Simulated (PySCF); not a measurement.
**CCSD(T)/STO-3G run of InCl (SMILES [Cl][In])**

Aim: the energy change on altering one bond length of InCl at CCSD(T)/STO-3G, from 2 runs. The job is set up through a Python script.

Program for the calculation: PySCF 2.14.0.

8 further runs of the same task are left out: 8 set aside as unsound or not needed.

**Experimental background.**

These values, all taken from reference works, describe free InCl in the gas phase, not solid indium(I) chloride. In the ¹Σ ground state the bond length is 2.4012 Å [4]. Microwave spectroscopy gives Bₑ = 0.1090580 cm⁻¹ for ¹¹⁵In³⁵Cl in the X ¹Σ⁺ state [3], which corresponds to the same bond length. The harmonic wavenumber ωₑ of that state, from electronic band spectra, is 317.4 cm⁻¹ [3], to be compared with a computed harmonic value. In the excited A ³Π₀⁺ state the bond is shorter and stiffer: band spectra give rₑ = 2.333 Å, Bₑ = 0.1155 cm⁻¹ and ωₑ = 340.3 cm⁻¹ [3].

The dissociation energy D₀ of ¹¹⁵In³⁵Cl is given as 428 kJ/mol [1] and, from thermochemical data with spectroscopic evidence, as 4.44 eV [3], which is the same energy in other units. Another compilation gives 435 kJ/mol for the bond strength [2]. The difference of 7 kJ/mol is smaller than the effect of spin-orbit coupling, which lowers the separated atoms, chiefly indium, more than the molecule. A calculation that omits it overestimates the dissociation energy by roughly 20 kJ/mol (0.2 eV), before any other error.

The first ionisation energy is listed as 9.51 eV, a value that its source marks as less certain [6], while photoelectron spectroscopy gives a vertical value of 9.75 eV [3]. The latter is the one to set beside an energy difference computed at the geometry of the neutral molecule. In the ultraviolet, molecular absorption spectrometry uses a wavelength of 267.2 nm [5].

Microwave spectroscopy gives nuclear quadrupole coupling constants e²Qq of −657 MHz at indium and −13.7 MHz at chlorine [7]. A second compilation lists 657.48 MHz for ¹¹⁵In [8], which matches the microwave result in magnitude but not in sign, and is best read as a magnitude. The chlorine coupling is far weaker than in a free chlorine atom, as expected for a strongly ionic bond.

Sources

[1] a printed reference work, on Group 13 diatomic hydrides and halides
[2] a printed reference work, on melting points, boiling points and bond dissociation energies
[3] a printed reference work, on spectroscopic constants of diatomic indium halides
[4] a printed reference work, on bond properties of heteronuclear diatomic molecules
[5] a printed reference work, on molecular absorption spectrometry of diatomic metal halides
[6] a printed reference work, on gas-phase ionization energies and ion thermochemistry of chlorine compounds
[7] a printed reference work, on nuclear quadrupole coupling in group III compounds
[8] a printed reference work, on nuclear quadrupole resonance data for metal compounds

This is context; the session makes no direct comparison.

## (1) The structure to begin with

InCl: 2 atoms, total charge 0, spin state singlet. As SMILES, `[Cl][In]`. The shape comes from GFN2-xTB, which is rough for such elements, and wasn't checked as a minimum.

Bond lengths: Cl1–In2 2.386 Å.

## (2) A single-point energy at CCSD(T)/STO-3G

The input, run.py:

```python
# InCl
from pyscf import gto, scf, cc

mol = gto.M(
    atom='''
Cl     0.000000     0.000000     0.000000
In     0.000000     0.000000     4.508244
''',
    unit='bohr',
    charge=0,
    max_memory=1860,
    verbose=3,
    basis='sto-3g',
)

hf = scf.RHF(mol)
hf.conv_tol = 1e-10
hf.kernel()
if not hf.converged:
    hf = hf.newton().run(hf.mo_coeff, hf.mo_occ)

mycc = cc.CCSD(hf, frozen=23)
mycc.kernel()
e_t = mycc.ccsd_t()
e_final = mycc.e_tot + e_t
print('Final energy', e_final)
```

Run with:

```
$ OMP_NUM_THREADS=1 python run.py
```

The program printed:

```text
converged SCF energy = -6137.52018180563
E(CCSD) = -6137.558022536992  E_corr = -0.03784073135856078
CCSD(T) correction = -0.000842704089243377
Final energy -6137.558865241082
```

Wall time 0.95 s (1 thread of Arm Neoverse V1, shared host); peak memory 0.1 GiB.

## (3) The distorted shape

The input, geometry.xyz:

```xyz
2
ClIn
Cl     0.000000     0.000000    -0.477140
In     0.000000     0.000000     2.385660
```

The input, job.py:

```python
from pyscf import gto, cc

system = gto.Mole()
system.atom = 'geometry.xyz'
system.max_memory = 1860
system.verbose = 4
system.basis = 'sto-3g'
system.build()

mf = system.RHF()
mf.conv_tol = 1e-10
mf.kernel()
if not mf.converged:
    mf = mf.newton().run(mf.mo_coeff, mf.mo_occ)

mycc = cc.CCSD(mf, frozen=23)
mycc.kernel()
e_t = mycc.ccsd_t()
energy = mycc.e_tot + e_t
print('E = %.10f Eh' % energy)
```

Run with:

```
$ OMP_NUM_THREADS=1 python job.py
```

The program printed:

```text
PySCF version 2.14.0

[INPUT] num. atoms = 2
[INPUT] num. electrons = 66
[INPUT] charge = 0
[INPUT] spin (= nelec alpha-beta = 2S) = 0
[INPUT] symmetry False subgroup None
[INPUT] Mole.unit = angstrom
[INPUT] Symbol           X                Y                Z      unit          X                Y                Z       unit  Magmom
[INPUT]  1 Cl     0.000000000000   0.000000000000  -0.477140000000 AA    0.000000000000   0.000000000000  -0.901663923075 Bohr   0.0
[INPUT]  2 In     0.000000000000   0.000000000000   2.385660000000 AA    0.000000000000   0.000000000000   4.508244026330 Bohr   0.0

nuclear repulsion = 153.976741894774
number of shells = 16
number of NR pGTOs = 108
number of NR cGTOs = 36
basis = sto-3g
ecp = {}

[... 37 lines left out ...]
converged SCF energy = -6137.47594173195
[... 12 lines left out ...]
Init t2, MP2 energy = -6137.50166152452  E_corr(MP2) -0.0257197925708387
[... 10 lines left out ...]
CCSD converged
[... 2 lines left out ...]
E = -6137.5168351827 Eh
```

Run time: 1.1 s. Hardware: 1 thread of Arm Neoverse V1, shared host; peak memory 0.12 GiB.

## (4) What came out

At CCSD(T)/STO-3G, 23 core orbitals frozen:

```
                                                           quantity           value
                                          first shape: total energy  -6137.55887 Eh
                  first shape: dipole moment (Hartree–Fock density)          3.59 D
                   first shape: HOMO energy (Hartree–Fock orbitals)        -5.39 eV
                   first shape: LUMO energy (Hartree–Fock orbitals)         5.42 eV
                 first shape: HOMO–LUMO gap (Hartree–Fock orbitals)        10.81 eV
          first shape: correlation energy (23 core orbitals frozen)       -38.7 mEh
                                        first shape: (T) correction       -0.84 mEh
                                         first shape: T1 diagnostic           0.008
                                      distorted shape: total energy  -6137.51684 Eh
              distorted shape: dipole moment (Hartree–Fock density)          6.75 D
               distorted shape: HOMO energy (Hartree–Fock orbitals)        -5.72 eV
               distorted shape: LUMO energy (Hartree–Fock orbitals)         4.59 eV
             distorted shape: HOMO–LUMO gap (Hartree–Fock orbitals)        10.31 eV
      distorted shape: correlation energy (23 core orbitals frozen)       -40.9 mEh
                                    distorted shape: (T) correction       -0.74 mEh
                                     distorted shape: T1 diagnostic           0.009
energy change with the Cl1–In2 bond stretched from 2.386 to 2.863 Å        1.144 eV
```

**Reading.** With the Cl1–In2 bond stretched from 2.386 to 2.863 Å the energy rises by 1.14 eV (110 kJ/mol). The first shape isn't relaxed at this level, so the change isn't measured from a minimum. The minimal basis adds a large error of its own. The triples (first shape) make up 2.2 % of the correlation energy. Relativity is left out (first shape) although the molecule holds a heavy atom. The triples (distorted shape) make up 1.8 % of the correlation energy. Relativity is left out (distorted shape) although the molecule holds a heavy atom.
